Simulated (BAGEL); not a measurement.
# SiCl2 (SMILES Cl[Si]Cl): CASPT2(18,12)/6-31G(d) (density fitting with cc-pvqz-jkfit, spherical functions)

Aim: the vertical singlet–triplet gap of SiCl2 at CASPT2(18,12)/6-31G* (density fitting with cc-pvqz-jkfit, spherical functions), from 2 runs. 

The results are computed with BAGEL 1.2.2.

1 further run of the same task is left out (set aside as unsound or not needed).

**What is known from experiment.**

Dichlorosilylene is a bent triatomic molecule with a singlet ground state, ¹A₁. The properties below are for the gas and are quoted from reference works.

Spectroscopy gives a ground-state Si–Cl bond length r₀ of 2.068 Å and a Cl–Si–Cl angle of 101.5° [4]. The r₀ length includes zero-point motion and should exceed the equilibrium length of a static calculation by a few thousandths of an ångström. The symmetric stretch ν₁ lies at 521.6 cm⁻¹ and the bend ν₂ at 200.6 cm⁻¹ [4].

The origin T₀₀ of the transition from the ground state to the excited ¹B₁ state is at 30013.5 cm⁻¹ [4], about 3.7 eV. In the excited state the bond shortens to 2.032 Å and the angle opens to 123.4° [4]. Because the angle changes by 21.9°, a vertical excitation energy calculated at the ground-state geometry lies above T₀₀; the closer counterpart is the energy difference between the two relaxed states, corrected for their zero-point energies. Laser-induced fluorescence detects the molecule in silicon chloride or chlorine plasmas with excitation at 320 nm [5]. That photon energy is about 0.15 eV above the origin, so the wavelength does not mark the origin itself.

For the standard enthalpy of formation of the gas, one compilation lists −171 ± 3 kJ/mol from mass spectrometry, −167 kJ/mol from tensimetric work and −163 ± 2 kJ/mol from flow, static and equilibrium measurements [1]. Other compiled values are −169 ± 3 kJ/mol at 298 K [3] and −165.64 kJ/mol [2]. These values span 8 kJ/mol, and the stated error ranges of the two extremes do not overlap. They can expose a gross error in a calculated enthalpy but are not a fine test.

Sources

[1] a printed reference work, on structures and heats of formation of silylenes
[2] a printed reference work, on thermochemical and exergy tables of inorganic chemicals
[3] a printed reference work, on enthalpies of formation of free radicals
[4] a printed reference work, on spectroscopy of triatomic heavy carbene analogs
[5] a printed reference work, on laser-induced fluorescence detection of plasma species

The runs below aren't set against these values.

### Step 1. Starting point

The species is SiCl2 (3 atoms), meant as a singlet with charge 0. As SMILES, `Cl[Si]Cl`. The coordinates come from a PBE0-D4/def2-TZVP relaxation.

Bond lengths: Cl1–Si2 2.077 Å, Si2–Cl3 2.077 Å. Angles: Cl1–Si2–Cl3 101.3°.

### Step 2. The energy at CASPT2(18,12)/6-31G(d) (density fitting with cc-pvqz-jkfit, spherical functions)

Input file input.json:

```json
{ "bagel": [

{
  "title": "molecule",
  "basis": "6-31gs.json",
  "df_basis": "cc-pvqz-jkfit",
  "angstrom": "true",
  "geometry": [
    { "atom": "Cl", "xyz": [       0.293800,       1.603800,       0.338000 ] },
    { "atom": "Si", "xyz": [      -0.770100,      -0.010400,      -0.422000 ] },
    { "atom": "Cl", "xyz": [       0.476300,      -1.593400,       0.084000 ] }
  ]
},

{ "title": "hf" },

{ "title": "casscf", "nstate": 1, "nact": 12, "nclosed": 15, "maxiter": 200, "natocc": "true" },

{ "title": "print", "file": "orbitals.molden", "orbitals": "true" },

{ "title": "smith", "method": "caspt2", "ms": "true", "xms": "true", "sssr": "true", "shift": 0.0, "ncore": 15 }

]}
```

The basis set 6-31G* is read from a file made from the Basis Set Exchange's data (not shown).

Command:

```console
$ BAGEL_NUM_THREADS=1 BAGEL input.json > input.out
```

What it wrote:

```text
* using 1 threads per process

  ===============================================================
  ===============================================================

  *** Geometry ***

  { "atom" : "Cl", "xyz" : [      0.555202,      3.030743,      0.638727 ] },
  { "atom" : "Si", "xyz" : [     -1.455278,     -0.019653,     -0.797464 ] },
  { "atom" : "Cl", "xyz" : [      0.900077,     -3.011090,      0.158737 ] },

  Number of auxiliary basis functions:      444

  Since a DF basis is specified, we compute 2- and 3-index integrals:
    o Being stored without compression. Storage requirement is 0.010 GB

  Number of basis functions:       54
  Number of electrons      :       48

    * METHOD: MOLECULE                             0.16

  *** RHF ***

  === Nuclear Repulsion ===
   168.8620063445

      * DIIS with orbital gradients will be used.

  === RHF iteration (6-31gs.json) ===
      0      -1207.86348421          0.01172201           0.03
      1      -1207.92490074          0.00568793           0.03
      2      -1207.93866408          0.00092233           0.03
      3      -1207.93963608          0.00017821           0.03
      4      -1207.93967976          0.00006410           0.03
      5      -1207.93968506          0.00001447           0.03
[... 4 lines of this table left out ...]
     10      -1207.93968521          0.00000001           0.03
     11      -1207.93968521          0.00000000           0.03
    * SCF iteration converged.

    * Permanent dipole moment:
           (    0.535225,     0.007052,     0.293274) a.u.

    * METHOD: HF                                   0.47

  ---------------------------
      CASSCF calculation
  ---------------------------

    * nstate   :      1
    * nclosed  :     15
    * nact     :     12
    * nvirt    :     27
  === CASSCF iteration (6-31gs.json) ===

    * Using the second-order algorithm

      0  0     -1207.96259848     1.90e-03      1.19

      1  0     -1207.98433821     8.87e-04      1.41

      2  0     -1207.98778548     3.02e-04      1.40

[... 79 lines of this table left out ...]

     43  0     -1207.98928461     8.84e-09      1.43

    * Second-order optimization converged. *

     guess   0:   closed 111111111...         open ............

  === FCI iteration ===

      0  0     -1207.93838937     1.09e-03      0.07
      1  0     -1207.98469054     3.92e-04      0.07
      2  0     -1207.98868848     1.53e-04      0.07
      3  0     -1207.98922385     5.35e-05      0.07
      4  0     -1207.98927616     2.07e-05      0.07
      5  0     -1207.98928384     6.05e-06      0.07
[... 8 lines of this table left out ...]
     14  0     -1207.98928461     1.62e-10      0.07
     15  0 *   -1207.98928461     5.42e-11      0.07

     * ci vector, state   0, <S^2> = 0.0000
       222222222...     0.9704153838
       22222222.2..    -0.1782134992

    * METHOD: CASSCF                              62.77

    * METHOD: PRINT                                0.01

  === SMITH program ===

    * freezing 15 orbitals

    * Approximate memory requirement for SMITH calulation per MPI process:
      o Storage requirement for T-amplitude, lambda, and residual is 0.00 GB
      o Storage requirement for MO integrals is 0.00 GB
    * Calculating and saving rdm4f

    * Zeroth order energy : state  0      -11.5849766528

    * CASPT2 iteration is performed using redundant basis

      ---- iteration ----

        0    -0.28030258     0.00628368      1.01
        1    -0.28132683     0.00054523      1.01
        2    -0.28134400     0.00006237      1.02
        3    -0.28134422     0.00000825      1.01
        4    -0.28134422     0.00000099      1.01

      -------------------

    * CASPT2 energy : state  0    -1208.2706288331
        reference weight              0.9030919291

    * METHOD: SMITH                               50.67

  ===============================================================
```

It took 1.9 min on 1 thread of Arm Neoverse V1, shared host; peak memory 12 GiB.

### Step 3. The triplet at the same level

Input file job.json:

```json
{ "bagel" : [

{
  "title" : "molecule",
  "basis" : "6-31gs.json",
  "df_basis" : "cc-pvqz-jkfit",
  "angstrom" : true,
  "geometry" : [
    { "atom" : "Cl", "xyz" : [       0.293800,       1.603800,       0.338000 ] },
    { "atom" : "Si", "xyz" : [      -0.770100,      -0.010400,      -0.422000 ] },
    { "atom" : "Cl", "xyz" : [       0.476300,      -1.593400,       0.084000 ] }
  ]
},

{
  "title" : "hf"
},

{
  "title" : "casscf",
  "nstate" : 1,
  "nact" : 12,
  "nclosed" : 15,
  "nspin" : 2,
  "maxiter" : 200,
  "natocc" : true
},

{
  "title" : "print",
  "file" : "orbitals.molden",
  "orbitals" : true
},

{
  "title" : "smith",
  "method" : "caspt2",
  "ms" : true,
  "xms" : true,
  "sssr" : true,
  "shift" : 0.0,
  "ncore" : 15
}

]}
```

The basis set 6-31G* is read from a file made from the Basis Set Exchange's data (not shown).

Command:

```console
$ BAGEL_NUM_THREADS=1 BAGEL job.json > job.out
```

What it wrote:

```text
* using 1 threads per process

  ===============================================================
  ===============================================================

  *** Geometry ***

  { "atom" : "Cl", "xyz" : [      0.555202,      3.030743,      0.638727 ] },
  { "atom" : "Si", "xyz" : [     -1.455278,     -0.019653,     -0.797464 ] },
  { "atom" : "Cl", "xyz" : [      0.900077,     -3.011090,      0.158737 ] },

  Number of auxiliary basis functions:      444

  Since a DF basis is specified, we compute 2- and 3-index integrals:
    o Being stored without compression. Storage requirement is 0.010 GB

  Number of basis functions:       54
  Number of electrons      :       48

    * METHOD: MOLECULE                             0.17

  *** RHF ***

  === Nuclear Repulsion ===
   168.8620063445

      * DIIS with orbital gradients will be used.

  === RHF iteration (6-31gs.json) ===
      0      -1207.86348421          0.01172201           0.04
      1      -1207.92490074          0.00568793           0.03
      2      -1207.93866408          0.00092233           0.03
      3      -1207.93963608          0.00017821           0.03
      4      -1207.93967976          0.00006410           0.03
      5      -1207.93968506          0.00001447           0.03
[... 4 lines of this table left out ...]
     10      -1207.93968521          0.00000001           0.03
     11      -1207.93968521          0.00000000           0.03
    * SCF iteration converged.

    * Permanent dipole moment:
           (    0.535225,     0.007052,     0.293274) a.u.

    * METHOD: HF                                   0.49

  ---------------------------
      CASSCF calculation
  ---------------------------

    * nstate   :      1
    * nclosed  :     15
    * nact     :     12
    * nvirt    :     27
  === CASSCF iteration (6-31gs.json) ===

    * Using the second-order algorithm

      0  0     -1207.86898650     7.63e-03      0.91

      1  0     -1207.89638854     9.64e-04      1.10

      2  0     -1207.90579527     5.01e-04      1.15

[... 43 lines of this table left out ...]

     25  0     -1207.90810877     7.85e-09      1.09

    * Second-order optimization converged. *

     guess   0:   closed 11111111....         open ........11..

  === FCI iteration ===

      0  0     -1207.87436261     1.18e-03      0.04
      1  0     -1207.90543385     3.62e-04      0.05
      2  0     -1207.90783877     1.20e-04      0.05
      3  0     -1207.90807823     4.28e-05      0.05
      4  0     -1207.90810498     1.46e-05      0.05
      5  0     -1207.90810821     5.29e-06      0.05
[... 9 lines of this table left out ...]
     15  0     -1207.90810877     1.91e-10      0.05
     16  0 *   -1207.90810877     6.52e-11      0.05

     * ci vector, state   0, <S^2> = 2.0000
       22222222aa..     0.9861322857

    * METHOD: CASSCF                              29.73

    * METHOD: PRINT                                0.01

  === SMITH program ===

    * freezing 15 orbitals

    * Approximate memory requirement for SMITH calulation per MPI process:
      o Storage requirement for T-amplitude, lambda, and residual is 0.00 GB
      o Storage requirement for MO integrals is 0.00 GB
    * Calculating and saving rdm4f

    * Zeroth order energy : state  0      -11.1687563329

    * CASPT2 iteration is performed using redundant basis

      ---- iteration ----

        0    -0.27776802     0.00545880      0.94
        1    -0.27855818     0.00047028      0.96
        2    -0.27857031     0.00004490      0.95
        3    -0.27857041     0.00000558      0.95
        4    -0.27857041     0.00000063      0.96

      -------------------

    * CASPT2 energy : state  0    -1208.1866791804
        reference weight              0.9017317581

    * METHOD: SMITH                               43.37

  ===============================================================
```

Run time: 74 s. Hardware: 1 thread of Arm Neoverse V1, shared host; peak memory 7.9 GiB.

### Step 4. Results

At CASPT2(18,12)/6-31G* (density fitting with cc-pvqz-jkfit, spherical functions), 15 core orbitals frozen:

| quantity | value |
| --- | --- |
| singlet: total energy | -1208.27063 Eh |
| triplet: total energy | -1208.18668 Eh |
| vertical energy of the triplet above the singlet | 2.284 eV |

At this shape the triplet lies 2.28 eV (220 kJ/mol) above the singlet.
